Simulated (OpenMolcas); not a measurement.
# AsH3 (SMILES [H][As]([H])[H]) at 5 levels

We compute a comparison of 5 runs (HF/STO-3G, PBE0/def2-SVP, SVWN5/aug-cc-pVDZ, TPSSh/def2-TZVP, CCSD/6-31G*) of AsH3. 

The results are computed with OpenMolcas 26.06.

2 further runs of the same task are left out: 1 that didn't finish, 1 set aside as unsound or not needed.

**Experimental background.**

The values below, all compiled in reference works, refer to gaseous AsH₃ unless AsD₃ is named. The equilibrium As–H distance from microwave and infrared spectroscopy is 1.511 Å, with an equilibrium H–As–H angle of 92.1° [7]; this geometry is the direct counterpart of an optimised structure. Other compiled distances are 152 pm [6] and 1.5192 ± 0.002 Å, the latter being the lower end of a reported range [5]. Other values for the angle are 91.8° [8] and 91.6° [9]. A rotational constant of 3.723 cm⁻¹ is also listed [15], but it is an old value and lies below the usual B₀, near 3.75 cm⁻¹. The dipole moment is given as 0.22 D [13], which agrees with the usual value, and as 0.20 D [14], which is slightly low. The ⁷⁵As quadrupole coupling constant e²Qq is −160.1 ± 0.4 MHz in AsH₃ and −165.9 ± 0.4 MHz in AsD₃ [13]. Both are old values, and later work on AsH₃ gives a magnitude larger by roughly 2 to 3 MHz, well outside the quoted uncertainty.

The fundamentals of AsH₃ are listed as ν₁ = 2116, ν₂ = 905, ν₃ = 2123 and ν₄ = 1003 cm⁻¹ [13]. A second set, from infrared and Raman spectra of the gas, has ν₁ = 2122, ν₂ = 906 and ν₄ = 1005 cm⁻¹ [12]. For ν₁ the lower value is the closer to modern work, while both values of ν₄ are a few cm⁻¹ too high. For AsD₃ the fundamentals are ν₁ = 1523, ν₂ = 660, ν₃ = 1529 and ν₄ = 714 cm⁻¹ [13]. Anharmonicity matters most for the stretches: harmonic frequencies should lie above the observed ones by roughly 90 cm⁻¹ in AsH₃ and by about half as much in AsD₃. Ultraviolet photoelectron spectroscopy gives two sets of energies for ionisation from the 2a₁ orbital, which leaves the ion in its ²A₁ state. The adiabatic values are 9.89 ± 0.01 and 10.06 ± 0.03 eV, and the vertical ones 10.51 ± 0.01 and 10.58 ± 0.02 eV [11]. The adiabatic pair thus differs by 0.17 eV, far more than the stated uncertainties. For the ²E ion state the adiabatic and vertical energies are 11.9 ± 0.1 and 12.9 ± 0.1 eV [11]. The ultraviolet absorption of the neutral molecule has a maximum at 183 nm [10]. The enthalpy of formation from the elements at 298 K is 15.88 kcal/mol [1], also given as 15.9 kcal/mol [2]; at 0 K it is 17.70 kcal/mol [3]. The standard molar entropy at 298.15 K is 222.78 J/(mol K) [4]. The dissociation energy of the H₂As–H bond is listed as 319.2 kJ/mol [10], which is best read as a bond enthalpy near room temperature. A static well depth would be higher by roughly 20 kJ/mol, mainly because zero-point energy is lost when the bond breaks.

Sources

[1] a printed reference work, on standard thermochemical properties of inorganic compounds
[2] a printed reference work, on standard thermodynamic properties of elements and inorganic compounds
[3] a printed reference work, on standard thermochemical data for arsenic and barium compounds
[4] a printed reference work, on thermodynamic functions of common elements and compounds
[5] a printed reference work, on bonding and structure of organoarsenic and organoantimony compounds
[6] a printed reference work, on bonding and hybridisation in main-group hydrides
[7] a printed reference work, on gas-phase structures of small inorganic molecules
[8] a printed reference work, on bond lengths and angles of gas-phase molecules
[9] a printed reference work, on XH stretching frequencies of simple hydrides
[10] a printed reference work, on structure and properties of AH3 type molecules
[11] a printed reference work, on ultraviolet photoelectron ionization energies of small molecules
[12] a printed reference work, on spectroscopy and analysis of organoarsenic and related compounds
[13] a printed reference work, on properties of arsenic, antimony and bismuth trihydrides
[14] a printed reference work, on dipole moments and liquid properties of inorganic substances
[15] a printed reference work, on rotational constants and geometries of four-atomic molecules

The runs below aren't set against these values.

## (1) The molecule

The species is AsH3 (4 atoms), meant as a singlet with charge 0. As SMILES, `[H][As]([H])[H]`. Geometry: a GFN2-xTB relaxation, a rough one for these elements and not checked as a minimum.

Bond lengths: As1–H2 1.496 Å, As1–H3 1.496 Å, As1–H4 1.496 Å. Angles: H2–As1–H3 89.4°, H2–As1–H4 89.3°, H3–As1–H4 89.1°.

## (2) Energy and forces at HF/STO-3G (run 1)

job.inp reads:

```
&gateway
  baslib = $CurrDir
  coord
  4
  angstrom
  As      -0.004370       0.005540       0.655970
  H        1.216520      -0.029700      -0.207950
  H       -0.582780       1.061080      -0.232340
  H       -0.629370      -1.036930      -0.215680
  basis = STO-3G
  group = NoSym

&seward

&scf
  thresholds = 1e-10 1e-07 1e-07 1e-05
  prorbitals = 1 1

&alaska
```

The basis set STO-3G is read from a file made from the Basis Set Exchange's data (not shown).

Started as:

```sh
$ export MOLCAS_MEM=1860
$ pymolcas job.inp > job.log
```

What it wrote:

```text
--- Start Module: gateway ---
[...]
--- Stop Module: gateway /rc=_RC_ALL_IS_WELL_ ---
[...]
      Basis functions           21
[...]
--- Start Module: scf ---
[...]
       Convergence after  10 Iterations
[...]
::    Total SCF energy                              -2211.0098386079
[...]
      Total spin, S                                     0.0000000000
[...]
      Total electronic charge=   36.000000
      Total            charge=   -0.000000
[...]
      Dipole Moment (debye):
      Origin of the operator (angstrom)=   -0.0041    0.0053    0.6220
                   X=  9.1317E-03               Y= -5.6865E-03               Z= -7.5929E-01           Total=  7.5937E-01
      Quadrupole Moment (debye*angstrom):
[...]
--- Stop Module: scf /rc=_RC_ALL_IS_WELL_ ---
--- Start Module: alaska ---
[...]
 *              Molecular gradients               *
 **************************************************
  Irreducible representation: a
 ------------------------------------------------------------------------------------------
                              X                       Y                       Z
 ------------------------------------------------------------------------------------------
  AS1              -1.18646583307819E-04    4.43579900214527E-04    5.27235397763253E-02
  H2                9.62913005783950E-03   -4.50766767314287E-04   -1.73777507120221E-02
  H3               -4.65544321775502E-03    7.78547262552731E-03   -1.77338814611012E-02
  H4               -4.85504025677574E-03   -7.77828575842765E-03   -1.76119076031949E-02
 ------------------------------------------------------------------------------------------
--- Stop Module: alaska /rc=_RC_ALL_IS_WELL_ ---
[...]
```

Run time: 1.8 s. Hardware: 1 thread of Arm Neoverse V1, shared host; peak memory 0.37 GiB.

## (3) Energy and gradient at PBE0/def2-SVP (run 2)

calc.inp reads:

```
* AsH3 Kohn-Sham DFT
&GATEWAY
BasLib=$CurrDir
Coord
4
bohr
As    -0.00825810     0.01046908     1.23960365
H      2.29888963    -0.05612487    -0.39296855
H     -1.10129459     2.00515060    -0.43905897
H     -1.18933693    -1.95951371    -0.40757613
Basis=def2-SVP
Group=NoSym
&SEWARD
GridInput
Grid=UltraFine
End of Grid
&SCF
KSDFT=PBE0
Thresholds=1e-10 1e-07 1e-07 1e-05
PrOrbitals=0
&ALASKA
```

The basis set def2-SVP is read from a file made from the Basis Set Exchange's data (not shown).

Started as:

```sh
$ export MOLCAS_MEM=1860
$ pymolcas calc.inp > calc.log
```

What it wrote:

```text
--- Start Module: gateway ---
[...]
--- Stop Module: gateway /rc=_RC_ALL_IS_WELL_ ---
[...]
      Basis functions           47
[...]
--- Start Module: scf ---
[...]
       Convergence after  10 Iterations
[...]
::    Total KS-DFT energy                           -2237.1059073665
[...]
      Total spin, S                                     0.0000000000
[...]
      Total electronic charge=   36.000000
      Total            charge=   -0.000000
[...]
      Dipole Moment (debye):
      Origin of the operator (angstrom)=   -0.0041    0.0053    0.6220
                   X=  5.5551E-03               Y= -3.9536E-03               Z= -4.9834E-01           Total=  4.9839E-01
      Quadrupole Moment (debye*angstrom):
[...]
--- Stop Module: scf /rc=_RC_ALL_IS_WELL_ ---
[...]
--- Start Module: alaska ---
[...]
 *              Molecular gradients               *
 **************************************************
  Irreducible representation: a
 ------------------------------------------------------------------------------------------
                              X                       Y                       Z
 ------------------------------------------------------------------------------------------
  AS1              -6.84171035641501E-04   -7.28018660931903E-04   -1.13022775873368E-02
  H2               -1.17316179398328E-02   -1.31831372564495E-03    3.31939314608309E-03
  H3                4.39933960705341E-03   -8.82878395893094E-03    3.78511677440319E-03
  H4                8.01644936838963E-03    1.08751163455896E-02    4.19776766683411E-03
 ------------------------------------------------------------------------------------------
--- Stop Module: alaska /rc=_RC_ALL_IS_WELL_ ---
[...]
```

It took 7.5 s on 1 thread of Arm Neoverse V1, shared host; peak memory 0.38 GiB.

Runs 3 to 4 aren't shown in full; the table further down has their settings and results.

## (4) A single-point energy at CCSD/6-31G(d) (spherical functions) (run 5)

run.input reads:

```
&GATEWAY
 BasLib
 $CurrDir
 Coord
 4
 angstrom
 As      -0.004370       0.005540       0.655970
 H        1.216520      -0.029700      -0.207950
 H       -0.582780       1.061080      -0.232340
 H       -0.629370      -1.036930      -0.215680
 Basis
 6-31Gs
 Group
 NoSym

&SEWARD

&SCF
 Thresholds
 1e-10 1e-07 1e-07 1e-05
 PrOrbitals
 1 1

&RASSCF
 FileOrb
 $Project.ScfOrb
 Spin
 1
 Nactel
 0 0 0
 Inactive
 18
 Ras2
 0
 OutOrbitals
 Canonical
 OrbListing
 NoCore

&MOTRA
 JobIph
 Frozen
 9

&CCSDT
 CCSD
 Iterations
 80
 Accuracy
 1e-08
 Extrapolation
 5 4
```

The basis set 6-31G* is read from a file made from the Basis Set Exchange's data (not shown).

Started as:

```sh
$ export MOLCAS_MEM=1860
$ pymolcas run.input > run.log
```

What it wrote:

```text
--- Start Module: gateway ---
[...]
--- Stop Module: gateway /rc=_RC_ALL_IS_WELL_ ---
[...]
      Basis functions           38
[...]
       Convergence after  10 Iterations
[...]
::    Total SCF energy                              -2235.6252830429
[...]
      Total spin, S                                     0.0000000000
[...]
      Number of active orbitals                  0
[...]
      Spin quantum number                      0.0
[...]
      Active orbitals                            0
[...]
      Number of CSFs                             1
[...]
      Number of root(s) required                 1
[...]
      Convergence after  4 iterations
[...]
      Natural orbitals and occupation numbers for root  1
      ************************************************************************************************************************
      *                                                    Final results                                                     *
      ************************************************************************************************************************
[...]
::    RASSCF root number  1 Total energy:  -2235.62528304
[...]
      Total electronic charge=   36.000000
      Total            charge=   -0.000000
[...]
      Dipole Moment (debye):
      Origin of the operator (angstrom)=   -0.0041    0.0053    0.6220
                   X=  5.7080E-03               Y= -3.7711E-03               Z= -4.7578E-01           Total=  4.7583E-01
      Quadrupole Moment (debye*angstrom):
[...]
--- Start Module: motra ---
[...]
      *** WARNING: Default frozen orbitals is overwritten by user input.
      *** Default values:  14
[...]
--- Stop Module: motra /rc=_RC_ALL_IS_WELL_ ---
--- Start Module: ccsdt ---
[...]
      Convergence after                    15  Iterations
      Total energy (diff) :   -2235.89204066       0.00000000
[...]
--- Stop Module: ccsdt /rc=_RC_ALL_IS_WELL_ ---
[...]
```

Run time: 2.9 s. Hardware: 1 thread of Arm Neoverse V1, shared host; peak memory 0.37 GiB.

## (5) The series

| run | level | integration grid | task | energy (Eh) | dipole moment (D) of the reference | HOMO energy (eV) | LUMO energy (eV) | wall time |
| --- | --- | --- | --- | --- | --- | --- | --- | --- |
| 1 | HF/STO-3G | – | gradient | -2211.009839 | 0.76 | -8.14 | 11.12 | 1.8 s |
| 2 | PBE0/def2-SVP | UltraFine | gradient | -2237.105907 | 0.50 | -7.92 | 0.91 | 7.5 s |
| 3 | SVWN5/aug-cc-pVDZ | UltraFine | gradient | -2234.315555 | 0.40 | -6.96 | -0.75 | 9 s |
| 4 | TPSSh/def2-TZVP | UltraFine | gradient | -2237.615818 | 0.29 | -7.42 | 0.32 | 15 s |
| 5 | CCSD/6-31G* (spherical functions) | – | energy | -2235.892041 | 0.48 | -10.53 | 4.07 | 2.9 s |

## (6) Summary of results

```
                                          quantity           value
                               run 5: total energy  -2235.89204 Eh
         run 5: dipole moment (mean-field density)          0.48 D
        run 5: HOMO energy (Hartree–Fock orbitals)       -10.53 eV
        run 5: LUMO energy (Hartree–Fock orbitals)         4.07 eV
      run 5: HOMO–LUMO gap (Hartree–Fock orbitals)        14.59 eV
run 5: correlation energy (9 core orbitals frozen)      -266.8 mEh
```

**Reading.** Over runs 1, 2, 3, 4 the dipole moment (its size) runs from 0.29 D (TPSSh/def2-TZVP) to 0.76 D (HF/STO-3G). The two ends differ in method and basis. Over runs 1, 2, 3, 4 the HOMO–LUMO gap runs from 6.20 eV (SVWN5/aug-cc-pVDZ) to 19.25 eV (HF/STO-3G). Totals of different functionals can't be ranked against each other. In run 1 the basis is minimal, so the values are rough. All runs together took 36 s, the longest 15 s.
